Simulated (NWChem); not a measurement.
# One shape, several levels: GeH3Cl (chlorogermane)

We compute a comparison of 3 runs (B3LYP/def2-TZVP, wB97X/def2-TZVP, BHLYP/def2-TZVP) of GeH3Cl (chlorogermane). 

The calculation is run with NWChem 7.3.0.

**What is known from experiment.**

The values here refer to the free GeH₃Cl molecule, a symmetric top of C₃ᵥ symmetry, and all are compiled values from reference works. The Ge–Cl bond length is 2.150 Å, from infrared and microwave spectroscopy of the gas [3]. The total electric dipole moment in the gas phase is 2.13 ± 0.02 D [2].

Vibrational spectroscopy of the gas gives all six fundamentals, three of species a₁ and three doubly degenerate ones of species e. The Ge–H stretches lie at 2121 cm⁻¹ (ν₁, a₁) and 2129.1 cm⁻¹ (ν₄, e) [1]. The GeH₃ deformations follow at 848 cm⁻¹ (ν₂, a₁) and 874.7 cm⁻¹ (ν₅, e), and the GeH₃ rock at 603.9 cm⁻¹ (ν₆, e) [1]. The lowest fundamental, mainly the Ge–Cl stretch, is at 423 cm⁻¹ (ν₃, a₁) [1]. The two Ge–H stretches are thus only about 8 cm⁻¹ apart, with the degenerate one higher, while the two deformations differ by about 27 cm⁻¹ in the same order.

These are observed fundamentals, and anharmonicity places the two Ge–H stretches some tens of cm⁻¹ below the corresponding harmonic frequencies, with much smaller effects expected for the Ge–Cl stretch. The compiled values suit a general check of a calculation better than a fine test.

Sources

[1] a printed reference work, on vibrational frequencies of small polyatomic molecules
[2] a printed reference work, on gas-phase electric dipole moments of inorganic molecules
[3] a printed reference work, on gas-phase molecular structures, bond lengths and angles

The runs below aren't set against these values.

## Step 1: The system as given

GeH3Cl: 5 atoms, total charge 0, spin state singlet. SMILES: `[Cl][GeH3]`. The Ge2–H5 distance was set to 3.370 Å, away from the relaxed value. At this shape a bond of the SMILES string is far longer than usual.

Bond lengths: Cl1–Ge2 2.155 Å, Ge2–H3 1.532 Å, Ge2–H4 1.532 Å. Angles: Cl1–Ge2–H3 107.1°, Cl1–Ge2–H4 107.1°, H3–Ge2–H4 111.7°.

## Step 2: The energy at B3LYP/def2-TZVP (run 1)

File job.nw:

```
start job
memory total 2200 mb
charge 0

geometry noautosym nocenter noautoz
 Cl      -2.863033      -0.981253      -0.579451
 Ge      -0.825433      -0.970053      -1.281351
 H       -0.826833      -0.299953      -2.658851
 H       -0.368233      -2.429853      -1.361351
 H        0.984500       0.782900       0.956700
end

basis spherical bse
 * library def2-TZVP
end

dft
 xc b3lyp
 grid fine
 convergence energy 1e-08
 iterations 100
 mulliken
 print low
end

task dft
```

On the command line:

```bash
$ nwchem job.nw > job.out
```

What it wrote:

```text
[...]
 d= 0,ls=0.0,diis     1  -2538.8597761038 -2.71D+03  1.82D-02  1.05D+00     6.2
[...]
 d= 0,ls=0.0,diis    13  -2538.9607941042 -5.75D-10  1.02D-07  2.57D-10    40.6
         Total DFT energy =    -2538.960794104210
      One electron energy =    -3867.603974710894
           Coulomb energy =     1267.777638997181
    Exchange-Corr. energy =     -108.322233463949
 Nuclear repulsion energy =      169.187775073452
[...]
      Total Density - Mulliken Population Analysis
     ---------------------------------------------
    Atom       Charge   Shell Charges
 -----------   ------   -------------------------------------------------------
    1 Cl  17    17.25   2.01  0.43  1.52  1.16  0.80  4.19  1.67  1.14  2.78  1.51  0.01  0.03  0.00
    2 Ge  32    31.69   2.00  2.00  1.17  0.78  0.98  0.53  5.98  4.45  1.55  1.27  0.77  8.85  1.10  0.12  0.11  0.03
    3 H    1     0.96   0.24  0.53  0.19  0.01
    4 H    1     0.96   0.24  0.53  0.19  0.01
    5 H    1     1.14   0.17  0.40  0.58  0.00
[...]
```

It took 41 s on 1 thread of Intel Xeon Platinum 8488C (Sapphire Rapids), shared host; peak memory 0.12 GiB.

## Step 3: The energy at wB97X/def2-TZVP (run 2)

File a.nw:

```
start a
memory 2200 mb

geometry units angstrom noautosym nocenter noautoz
  Cl   -2.863033   -0.981253   -0.579451
  Ge   -0.825433   -0.970053   -1.281351
  H    -0.826833   -0.299953   -2.658851
  H    -0.368233   -2.429853   -1.361351
  H     0.984500    0.782900    0.956700
end

basis spherical bse
  Cl library def2-TZVP
  Ge library def2-TZVP
  H library def2-TZVP
end

dft
  xc wb97x
  mult 1
  grid fine
  convergence energy 1e-08
  maxiter 100
  mulliken
  print low
end

task dft energy
```

On the command line:

```bash
$ nwchem a.nw > a.out
```

What it wrote:

```text
[...]
 d= 0,ls=0.0,diis     1  -2538.8248981387 -2.71D+03  1.02D-02  9.41D-01     9.0
[...]
 d= 0,ls=0.0,diis    11  -2538.9144999183 -4.17D-09  2.25D-07  1.68D-10    75.8
         Total DFT energy =    -2538.914499918287
      One electron energy =    -3867.165027676979
           Coulomb energy =     1267.334165874064
    Exchange-Corr. energy =     -108.271413188826
 Nuclear repulsion energy =      169.187775073452
[...]
      Total Density - Mulliken Population Analysis
     ---------------------------------------------
    Atom       Charge   Shell Charges
 -----------   ------   -------------------------------------------------------
    1 Cl  17    17.24   2.01  0.43  1.52  1.13  0.82  4.19  1.67  1.13  2.84  1.47  0.01  0.02  0.00
    2 Ge  32    31.74   2.00  2.00  1.17  0.79  0.92  0.53  5.98  4.45  1.55  1.27  0.84  8.85  1.09  0.13  0.15  0.03
    3 H    1     0.93   0.23  0.52  0.17  0.01
    4 H    1     0.93   0.23  0.52  0.17  0.01
    5 H    1     1.16   0.16  0.37  0.63  0.00
[...]
```

It took 77 s on 1 thread of Intel Xeon Platinum 8488C (Sapphire Rapids), shared host; peak memory 0.12 GiB.

## Step 4: The energy at BHLYP/def2-TZVP (run 3)

File clgeh3.nw:

```
start clgeh3
memory stack 880 mb heap 220 mb global 1100 mb

geometry units angstrom noautosym nocenter noautoz
Cl   -2.863033   -0.981253   -0.579451
Ge   -0.825433   -0.970053   -1.281351
H    -0.826833   -0.299953   -2.658851
H    -0.368233   -2.429853   -1.361351
H     0.984500    0.782900    0.956700
end

basis spherical bse
* library def2-TZVP
end

dft
xc bhlyp
grid fine
convergence energy 1e-08
maxiter 100
mulliken
print medium
end

task dft energy
```

On the command line:

```bash
$ nwchem clgeh3.nw > clgeh3.out
```

What it wrote:

```text
[...]
          Wavefunction type:  closed shell.
          No. of atoms     :     5
          No. of electrons :    52
[...]
          Charge           :     0
          Spin multiplicity:     1
[...]
          AO basis - number of functions:   103
[...]
              XC Information
              --------------
                        BHLYP Method XC Functional
                     Hartree-Fock (Exact) Exchange  0.500
                        Slater Exchange Functional  0.500 local
                    Becke 1988 Exchange Functional  0.500 non-local
              Lee-Yang-Parr Correlation Functional  1.000
[...]
 d= 0,ls=0.0,diis     1  -2538.7710884133 -2.71D+03  1.40D-02  5.49D-01     3.8
[...]
 d= 0,ls=0.0,diis    11  -2538.8533648046 -3.79D-09  2.19D-07  4.26D-10    29.3
         Total DFT energy =    -2538.853364804632
      One electron energy =    -3867.820884524934
           Coulomb energy =     1268.042957699521
    Exchange-Corr. energy =     -108.263213052672
 Nuclear repulsion energy =      169.187775073452
[...]
      Total Density - Mulliken Population Analysis
     ---------------------------------------------
    Atom       Charge   Shell Charges
 -----------   ------   -------------------------------------------------------
    1 Cl  17    17.28   2.01  0.44  1.52  1.14  0.83  4.19  1.68  1.11  2.82  1.51  0.01  0.03  0.00
    2 Ge  32    31.66   2.00  2.00  1.17  0.79  0.92  0.53  5.98  4.44  1.56  1.25  0.80  8.88  1.10  0.10  0.13  0.03
    3 H    1     0.95   0.23  0.54  0.17  0.01
    4 H    1     0.95   0.23  0.54  0.17  0.01
    5 H    1     1.16   0.16  0.39  0.62  0.00
[...]
```

It took 30 s on 1 thread of Intel Xeon Platinum 8488C (Sapphire Rapids), shared host; peak memory 0.12 GiB.

## Step 5: Overview of the runs

```
run            level   energy (Eh)  wall time
  1  B3LYP/def2-TZVP  -2538.960794       41 s
  2  wB97X/def2-TZVP  -2538.914500       77 s
  3  BHLYP/def2-TZVP  -2538.853365       30 s
```

## Step 6: Summary of results

| quantity | value |
| --- | --- |
| run 3: total energy | -2538.85336 Eh |
| run 3: dipole moment | 2.76 D |
| run 3: HOMO energy | -7.38 eV |
| run 3: LUMO energy | -3.66 eV |
| run 3: HOMO–LUMO gap | 3.72 eV |

Totals of different functionals can't be ranked against each other. In runs 1, 2, 3 a closed-shell determinant meets a far-stretched bond, which it describes badly. All runs together took 2.5 min, the longest 77 s.
